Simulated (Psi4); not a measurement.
# P2 (diphosphorus): HF/def2-TZVPPD

What is the vertical electron affinity of P2 (diphosphorus) at HF/def2-TZVPPD? 

The results are computed with Psi4 1.11.

3 further runs of the same task are left out: 3 set aside as unsound or not needed.

**Experimental background.**

Diphosphorus, P₂: measured properties of the free molecule

All the values here are for P₂ in the gas and are taken from reference works.

Spectroscopy gives the geometry and the vibration of the molecule in its electronic ground state, X ¹Σg⁺. Ultraviolet spectroscopy puts the equilibrium P–P distance at 1.8931 Å [8]. Other compiled equilibrium distances are 1.8939 Å [5] and 1.89 Å [7], so the two more closely quoted lengths differ by 0.0008 Å. The harmonic vibrational constant ωₑ is given as 780.89 cm⁻¹ [5] and 780.8 cm⁻¹ [7]. Both are harmonic constants, to be compared with a calculated harmonic frequency; the observed fundamental lies a few cm⁻¹ lower because the bond is anharmonic.

Ionisation of the neutral molecule requires 10.53 eV [9] or 10.56 eV [7], a difference of 0.03 eV.

For dissociation into two phosphorus atoms, the energy D₀ of the ground state is 5.031 eV [5]. A second compilation gives a dissociation energy of 5.03 eV [6], and a third gives a P–P bond energy of 117 kcal/mol [4], or about 5.1 eV. D₀ is counted from the lowest vibrational level, so the well depth from a static calculation has to be reduced by the zero-point energy, about 0.05 eV, before the two are compared.

Thermochemical data give the enthalpy of formation of the gas from white phosphorus. The compiled values are 144.0 ± 2 kJ/mol at 298.15 K [3] and 143.65 ± 2.1 kJ/mol [1], which agree well within their uncertainties. An older value, 33.82 kcal/mol at 298.15 K [2], is lower by roughly 2 kJ/mol. White phosphorus is not the most stable form of the element, and a calculation that takes black phosphorus as its reference should give a larger enthalpy of formation.

Sources

[1] a printed reference work, on standard thermodynamic properties of minerals and elements
[2] a printed reference work, on heats and free energies of formation of compounds
[3] a printed reference work, on standard thermochemical values of elements and compounds
[4] a printed reference work, on lone pairs, electronegativity and diatomic bond energies
[5] a printed reference work, on spectroscopic constants of diatomic molecules
[6] a printed reference work, on electron affinities and diatomic molecule dissociation energies
[7] a printed reference work, on atomic polarizabilities and spectroscopic constants of diatomic molecules
[8] a printed reference work, on gas-phase molecular structures of inorganic molecules
[9] a printed reference work, on ionic radii, ionisation potentials and electron affinities

This is context; the session makes no direct comparison.

### Step 1. The system as given

The species is P2 (2 atoms), meant as a singlet with charge 0. As SMILES, `P#P`. The bond length is the measured one.

Bond lengths: P1–P2 1.893 Å.

### Step 2. A single-point energy at HF/def2-TZVPPD

File job.inp:

```
memory 1600 MB

molecule {
  0 1
  P      0.00000000     0.00000000     0.00000000
  P      0.00000000     0.00000000     3.57800744
  units bohr
  symmetry c1
  no_reorient
  no_com
}

set {
  basis def2-TZVPPD
  puream true
  e_convergence 1e-09
  d_convergence 1e-08
  scf_type pk
}

e, wfn = energy('hf', return_wfn=True)
print_variables()
```

On the command line:

```bash
$ psi4 -n 1 job.inp job.out
```

job.out, cut to the lines that bear on the results:

```text
[...]
  Running in c1 symmetry.
[...]
  Nuclear repulsion =   62.884162141373302
[...]
  Multiplicity = 1
[...]
  Nalpha       = 15
  Nbeta        = 15
[...]
    Number of basis functions: 96
[...]
   @RHF iter   1:  -681.47027329730940   -6.21140e-01   2.49006e-03 DIIS/ADIIS
[...]
   @RHF iter   9:  -681.48112336882116   -1.02318e-11   4.39185e-09 DIIS
[...]
    Orbital Energies [Eh]
    ---------------------
    Doubly Occupied:
       1A    -79.971799     2A    -79.971790     3A     -7.516478
       4A     -7.515771     5A     -5.408827     6A     -5.407533
       7A     -5.407533     8A     -5.407280     9A     -5.407280
      10A     -5.406440    11A     -0.900207    12A     -0.606628
      13A     -0.407900    14A     -0.370630    15A     -0.370630
[...]
  @RHF Final Energy:  -681.48112336882116
   => Energetics <=
    Nuclear Repulsion Energy =             62.8841621413733023
    One-Electron Energy =               -1068.5771210380021330
    Two-Electron Energy =                 324.2118355278076365
    Total Energy =                       -681.4811233688212724
[...]
 Multipole Moments:
 ------------------------------------------------------------------------------------
     Multipole            Electronic (a.u.)      Nuclear  (a.u.)        Total (a.u.)
 ------------------------------------------------------------------------------------
 L = 1.  Multiply by 2.5417464519 to convert [e a0] to [Debye]
 Dipole X            :         -0.0000000            0.0000000           -0.0000000
 Dipole Y            :          0.0000000            0.0000000            0.0000000
 Dipole Z            :        -53.6701116           53.6701116            0.0000000
 Magnitude           :                                                    0.0000000
[...]
```

Run time: 2.4 s. Hardware: 1 thread of AMD EPYC 9R45 (Zen 5), shared host; peak memory 0.36 GiB.

### Step 3. The doublet anion: energy and gradient at UHF/def2-TZVPPD

File p2.dat:

```
memory 1.6 GB

molecule {
  -1 2
  P      0.000000     0.000000     0.000000
  P      0.000000     0.000000     1.893400
  units angstrom
  symmetry c1
}

set globals {
  basis def2-TZVPPD
  reference uhf
  puream true
  e_convergence 1e-09
  d_convergence 1e-08
  scf_type pk
  maxiter 100
}

energy_value, wavefunction = gradient('hf', return_wfn=True)
oeprop(wavefunction, 'MULLIKEN_CHARGES', 'LOWDIN_CHARGES', 'MAYER_INDICES')
```

On the command line:

```bash
$ psi4 p2.dat p2.out -n 1
```

p2.out, cut to the lines that bear on the results:

```text
[...]
  Running in c1 symmetry.
[...]
  Nuclear repulsion =   62.884162036944126
[...]
  Multiplicity = 2
[...]
  Nalpha       = 16
  Nbeta        = 15
[...]
    Number of basis functions: 96
[...]
   @UHF iter   1:  -681.43130377735395   -5.82180e-01   3.48250e-03 ADIIS/DIIS
[...]
   @UHF iter  12:  -681.48557085134314   -4.54747e-12   2.68910e-09 DIIS
[...]
   @S^2 Observed:                7.827974209E-01
[...]
  @UHF Final Energy:  -681.48557085134314
   => Energetics <=
    Nuclear Repulsion Energy =             62.8841620369441259
    One-Electron Energy =               -1076.1608402823189863
    Two-Electron Energy =                 331.7911073940317692
    Total Energy =                       -681.4855708513431409
  UHF NO Occupations:
  HONO-2 :   14  A 1.9970663
  HONO-1 :   15  A 1.9894279
[...]
 Multipole Moments:
 ------------------------------------------------------------------------------------
     Multipole            Electronic (a.u.)      Nuclear  (a.u.)        Total (a.u.)
 ------------------------------------------------------------------------------------
 L = 1.  Multiply by 2.5417464519 to convert [e a0] to [Debye]
 Dipole X            :          0.0000000            0.0000000            0.0000000
 Dipole Y            :          0.0000000            0.0000000            0.0000000
 Dipole Z            :         -0.0000000            0.0000000           -0.0000000
 Magnitude           :                                                    0.0000000
[...]
  -Total Gradient:
     Atom            X                  Y                   Z
    ------   -----------------  -----------------  -----------------
       1        0.000000000900    -0.000000000862     0.034834769844
       2       -0.000000000900     0.000000000862    -0.034834769844
[...]
  Mulliken Charges: (a.u.)
   Center  Symbol    Alpha    Beta     Spin     Total
       1     P     8.00000  7.50000  0.50000 -0.50000
       2     P     8.00000  7.50000  0.50000 -0.50000
   Total alpha = 16.00000, Total beta = 15.00000, Total charge = -1.00000
  Lowdin Charges: (a.u.)
   Center  Symbol    Alpha    Beta     Spin     Total
       1     P     8.00000  7.50000  0.50000 -0.50000
       2     P     8.00000  7.50000  0.50000 -0.50000
  Total alpha = 16.00000, Total beta = 15.00000, Total charge = -1.00000
[...]
```

It took 5.7 s on 1 thread of AMD EPYC 9R45 (Zen 5), shared host; peak memory 0.36 GiB.

### Step 4. Results

At HF/def2-TZVPPD:

```
                                         quantity          value
                         singlet P2: total energy  -681.48112 Eh
                        singlet P2: dipole moment         0.00 D
                          singlet P2: HOMO energy      -10.09 eV
                          singlet P2: LUMO energy        0.54 eV
                        singlet P2: HOMO–LUMO gap       10.62 eV
                      doublet anion: total energy  -681.48557 Eh
doublet anion: HOMO energy (highest over α and β)       -0.84 eV
 doublet anion: LUMO energy (lowest over α and β)        6.26 eV
                              doublet anion: ⟨S²⟩          0.783
          doublet anion: largest force on an atom     1.791 eV/Å
vertical electron affinity (to the doublet anion)       0.121 eV
```

**Reading.** At fixed nuclei the extra electron is bound by 0.12 eV (11.7 kJ/mol).
